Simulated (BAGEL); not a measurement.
# SiH (SMILES [SiH]): ROHF/6-31G(d) (density fitting with qzvpp-jkfit, spherical functions)

Aim: the vertical doublet–quartet gap of SiH at ROHF/6-31G* (density fitting with qzvpp-jkfit, spherical functions), from 2 runs. 

The calculation is run with BAGEL 1.2.2.

3 further runs of the same task are left out: 3 set aside as unsound or not needed.

**What is known from experiment.**

Silylidyne, SiH: measured properties of the free radical

All values refer to the gas-phase diatomic molecule and, apart from the plasma measurement, describe its ground state. All are taken from reference works.

Electronic spectroscopy gives the rotational constant of the X ²Π state, B_e = 7.500 cm⁻¹ [5]. For ²⁸SiH this constant corresponds to the compiled bond lengths, which are 1.520 Å [2] and 1.521 Å [3].

For the vibration, molecular spectroscopy gives a harmonic wavenumber ω_e of 2045 cm⁻¹ for ²⁸SiH [4], while another compilation has 2041.8 cm⁻¹ [2]. Both are harmonic constants, so they compare directly with a calculated harmonic frequency and not with an anharmonic fundamental.

Laser-induced fluorescence detects the radical in silane or disilane plasmas, where it is excited from X ²Π to A ²Δ at 413 nm [6]. This corresponds to a photon energy of about 3.0 eV.

The compiled dissociation energy D₀ is 3.06 eV [4]. It is counted from the lowest vibrational level, so a well depth calculated without zero-point energy should be larger by roughly 0.13 eV, which far exceeds the last digit quoted.

Compiled thermochemical data give an enthalpy of formation from the elements of 376.6 ± 8.4 kJ/mol at 298 K [1]. That uncertainty, nearly 0.1 eV, limits how closely the value can test a calculated energy.

Sources

[1] a printed reference work, on enthalpies of formation of free radicals
[2] a printed reference work, on ab initio calculations of small molecule properties
[3] a printed reference work, on bond force constants and lengths of diatomic molecules
[4] a printed reference work, on spectroscopic constants of diatomic molecules
[5] a printed reference work, on spectroscopic constants of diatomic molecules
[6] a printed reference work, on laser-induced fluorescence detection of plasma species

The runs below aren't set against these values.

### 1 The structure to begin with

SiH: 2 atoms, total charge 0, spin state doublet. SMILES: `[SiH]`. The coordinates come from a GFN2-xTB relaxation.

Bond lengths: Si1–H2 1.517 Å.

### 2 The energy at ROHF/6-31G(d) (density fitting with qzvpp-jkfit, spherical functions)

File calc.json:

```json
{ "bagel" : [

{
  "title" : "molecule",
  "basis" : "6-31gs.json",
  "df_basis" : "qzvpp-jkfit",
  "angstrom" : "true",
  "geometry" : [
    { "atom" : "Si", "xyz" : [    0.000000,    0.000000,    0.000000 ] },
    { "atom" : "H", "xyz" : [    0.000000,    0.000000,    1.516560 ] }
  ]
},
{ "title" : "rohf", "nopen" : 1 },
{ "title" : "print", "file" : "orbitals.molden", "orbitals" : "true" }

]}
```

The basis set 6-31G* is read from a file made from the Basis Set Exchange's data (not shown).

Run with:

```console
$ BAGEL_NUM_THREADS=1 BAGEL calc.json > calc.out
```

The program printed:

```text
* using 1 threads per process

  ===============================================================
  ===============================================================

  *** Geometry ***

  { "atom" : "Si", "xyz" : [      0.000000,      0.000000,      0.000000 ] },
  { "atom" : "H", "xyz" : [      0.000000,      0.000000,      2.865883 ] },

  Number of auxiliary basis functions:      146

  Since a DF basis is specified, we compute 2- and 3-index integrals:
    o Being stored without compression. Storage requirement is 0.000 GB

  Number of basis functions:       20
  Number of electrons      :       15

    * METHOD: MOLECULE                             0.01

  *** Open-shell HF ***

  === Nuclear Repulsion ===
     4.8850562783

      * DIIS with orbital gradients will be used.

  === ROHF iteration (6-31gs.json) ===
      0       -289.39269222          0.01740947           0.00
      1       -289.40476443          0.00492365           0.00
      2       -289.40571952          0.00147327           0.00
      3       -289.40586205          0.00012856           0.00
      4       -289.40586426          0.00003016           0.00
      5       -289.40586445          0.00000383           0.00
      6       -289.40586447          0.00000073           0.00
      7       -289.40586447          0.00000006           0.00
      8       -289.40586447          0.00000001           0.00
      9       -289.40586447          0.00000000           0.00
    * SCF iteration converged.

    * S^2 (ROHF) is 0.7500

    * Permanent dipole moment:
           (    0.000000,     0.000000,    -0.180038) a.u.

    * METHOD: ROHF                                 0.04

    * METHOD: PRINT                                0.00

  ===============================================================
```

It took 0.2 s on 1 thread of Arm Neoverse V2, shared host.

### 3 The quartet, same level

File input.json:

```json
{ "bagel": [

{
  "title": "molecule",
  "basis": "6-31gs.json",
  "df_basis": "qzvpp-jkfit",
  "angstrom": "true",
  "geometry": [
    { "atom": "Si", "xyz": [    0.000000,    0.000000,    0.000000 ] },
    { "atom": "H", "xyz": [    0.000000,    0.000000,    1.516560 ] }
  ]
},
{
  "title": "rohf",
  "nopen": 3
},
{
  "title": "print",
  "file": "orbitals.molden",
  "orbitals": "true"
}

]}
```

The basis set 6-31G* is read from a file made from the Basis Set Exchange's data (not shown).

Run with:

```console
$ BAGEL_NUM_THREADS=1 BAGEL input.json > input.out
```

The program printed:

```text
* using 1 threads per process

  ===============================================================
  ===============================================================

  *** Geometry ***

  { "atom" : "Si", "xyz" : [      0.000000,      0.000000,      0.000000 ] },
  { "atom" : "H", "xyz" : [      0.000000,      0.000000,      2.865883 ] },

  Number of auxiliary basis functions:      146

  Since a DF basis is specified, we compute 2- and 3-index integrals:
    o Being stored without compression. Storage requirement is 0.000 GB

  Number of basis functions:       20
  Number of electrons      :       15

    * METHOD: MOLECULE                             0.01

  *** Open-shell HF ***

  === Nuclear Repulsion ===
     4.8850562783

      * DIIS with orbital gradients will be used.

  === ROHF iteration (6-31gs.json) ===
      0       -289.33805789          0.02282780           0.00
      1       -289.36438121          0.00999697           0.00
      2       -289.36945828          0.00684901           0.00
      3       -289.37276112          0.00299647           0.00
      4       -289.37346856          0.00035117           0.00
      5       -289.37357890          0.00006527           0.00
      6       -289.37357693          0.00001626           0.00
      7       -289.37357822          0.00000378           0.00
      8       -289.37357814          0.00000044           0.00
      9       -289.37357817          0.00000009           0.00
     10       -289.37357818          0.00000004           0.00
     11       -289.37357818          0.00000001           0.00
    * SCF iteration converged.

    * S^2 (ROHF) is 3.7500

    * Permanent dipole moment:
           (    0.000000,     0.000000,     0.192618) a.u.

    * METHOD: ROHF                                 0.04

    * METHOD: PRINT                                0.00

  ===============================================================
```

It took 0.22 s on 1 thread of Arm Neoverse V2, shared host.

### 4 Results

At ROHF/6-31G* (density fitting with qzvpp-jkfit, spherical functions):

| quantity | value |
| --- | --- |
| doublet: total energy | -289.40586 Eh |
| doublet: dipole moment | 0.46 D |
| doublet: ⟨S²⟩ | 0.750 |
| quartet: total energy | -289.37358 Eh |
| quartet: dipole moment | 0.49 D |
| quartet: ⟨S²⟩ | 3.750 |
| vertical energy of the quartet above the doublet | 0.879 eV |

In words: At this shape the quartet lies 0.88 eV (84.8 kJ/mol) above the doublet.
